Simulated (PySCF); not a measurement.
**SiCl2 (SMILES Cl[Si]Cl) at wB97X-V/STO-6G**

Aim: the energy change on altering one bond length of SiCl2 at wB97X-V/STO-6G, from 2 runs. Input form: a Python script.

The results are computed with PySCF 2.14.0.

12 further runs of the same task are left out: 4 that didn't finish, 8 set aside as unsound or not needed.

**What is known from experiment.**

Dichlorosilylene is a bent triatomic molecule with a singlet ground state, ¹A₁. The properties below are for the gas and are quoted from reference works.

Spectroscopy gives a ground-state Si–Cl bond length r₀ of 2.068 Å and a Cl–Si–Cl angle of 101.5° [4]. The r₀ length includes zero-point motion and should exceed the equilibrium length of a static calculation by a few thousandths of an ångström. The symmetric stretch ν₁ lies at 521.6 cm⁻¹ and the bend ν₂ at 200.6 cm⁻¹ [4].

The origin T₀₀ of the transition from the ground state to the excited ¹B₁ state is at 30013.5 cm⁻¹ [4], about 3.7 eV. In the excited state the bond shortens to 2.032 Å and the angle opens to 123.4° [4]. Because the angle changes by 21.9°, a vertical excitation energy calculated at the ground-state geometry lies above T₀₀; the closer counterpart is the energy difference between the two relaxed states, corrected for their zero-point energies. Laser-induced fluorescence detects the molecule in silicon chloride or chlorine plasmas with excitation at 320 nm [5]. That photon energy is about 0.15 eV above the origin, so the wavelength does not mark the origin itself.

For the standard enthalpy of formation of the gas, one compilation lists −171 ± 3 kJ/mol from mass spectrometry, −167 kJ/mol from tensimetric work and −163 ± 2 kJ/mol from flow, static and equilibrium measurements [1]. Other compiled values are −169 ± 3 kJ/mol at 298 K [3] and −165.64 kJ/mol [2]. These values span 8 kJ/mol, and the stated error ranges of the two extremes do not overlap. They can expose a gross error in a calculated enthalpy but are not a fine test.

Sources

[1] a printed reference work, on structures and heats of formation of silylenes
[2] a printed reference work, on thermochemical and exergy tables of inorganic chemicals
[3] a printed reference work, on enthalpies of formation of free radicals
[4] a printed reference work, on spectroscopy of triatomic heavy carbene analogs
[5] a printed reference work, on laser-induced fluorescence detection of plasma species

This is context; the session makes no direct comparison.

## (1) The system as given

The species is SiCl2 (3 atoms), meant as a singlet with charge 0. SMILES: `Cl[Si]Cl`. The coordinates come from a PBE0-D4/def2-TZVP relaxation.

Bond lengths: Cl1–Si2 2.077 Å, Si2–Cl3 2.077 Å. Angles: Cl1–Si2–Cl3 101.3°.

## (2) The energy at wB97X-V/STO-6G

Input file run.py:

```python
# Cl[Si]Cl
from pyscf import gto, dft

mol = gto.M(
    atom=[
    ('Cl', (0.293800, 1.603800, 0.338000)),
    ('Si', (-0.770100, -0.010400, -0.422000)),
    ('Cl', (0.476300, -1.593400, 0.084000)),
],
    charge=0,
    spin=0,
    basis='sto-6g',
    max_memory=1860,
    verbose=3,
)

calc0 = dft.RKS(mol, xc='wb97x-v')
calc0.conv_tol = 1e-10
calc0.grids.level = 5
calc0.nlcgrids.level = 1
calc0.kernel()
if not calc0.converged:
    calc0 = calc0.newton().run(calc0.mo_coeff, calc0.mo_occ)

e_final = calc0.e_tot
print('Final energy', e_final)
```

Command:

```console
$ OMP_NUM_THREADS=1 python run.py
```

Log:

```text
converged SCF energy = -1205.58776991545
Final energy -1205.5877699154516
```

Run time: 17 s. Hardware: 1 thread of Arm Neoverse V2, shared host; peak memory 0.23 GiB.

## (3) The distorted shape at the same level

Input file input.py:

```python
from pyscf import gto, dft

mol = gto.M(
    atom='''
Cl    -1.329135     5.423958    -0.126254
Si    -3.339615     2.373562    -1.562446
Cl     0.900077    -3.011090     0.158737
''',
    max_memory=1860,
    spin=0,
    verbose=3,
    basis='sto-6g',
    unit='bohr',
)

ks = dft.RKS(mol)
ks.xc = 'wb97x-v'
ks.conv_tol = 1e-10
ks.nlcgrids.level = 1
ks.grids.level = 5
ks.kernel()
if not ks.converged:
    ks = ks.newton().run(ks.mo_coeff, ks.mo_occ)

etot = ks.e_tot
print('Final energy', etot)
```

Command:

```console
$ OMP_NUM_THREADS=1 python input.py
```

Log:

```text
converged SCF energy = -1205.4017312448
Final energy -1205.4017312448043
```

Run time: 31 s. Hardware: 1 thread of Arm Neoverse V2, shared host; peak memory 0.22 GiB.

## (4) Summary of results

At wB97X-V/STO-6G:

| quantity | value |
| --- | --- |
| first shape: total energy | -1205.58777 Eh |
| first shape: dipole moment | 2.78 D |
| first shape: HOMO energy | -8.01 eV |
| first shape: LUMO energy | 2.01 eV |
| first shape: HOMO–LUMO gap | 10.02 eV |
| distorted shape: total energy | -1205.40173 Eh |
| distorted shape: dipole moment | 9.41 D |
| distorted shape: HOMO energy | -5.12 eV |
| distorted shape: LUMO energy | -0.19 eV |
| distorted shape: HOMO–LUMO gap | 4.92 eV |
| energy change with the Si2–Cl3 bond stretched from 2.077 to 3.739 Å | 5.062 eV |

**Reading.** With the Si2–Cl3 bond stretched from 2.077 to 3.739 Å the energy rises by 5.06 eV (117 kcal/mol). The first shape isn't relaxed at this level, so the change isn't measured from a minimum. A restricted reference can't describe the breaking bond well at this length. The minimal basis adds a large error of its own. Mulliken charges (first shape) run from -0.35 on Cl1 to +0.70 on Si2. Mulliken charges (distorted shape) run from -0.55 on Cl3 to +0.81 on Si2; they depend strongly on the basis.
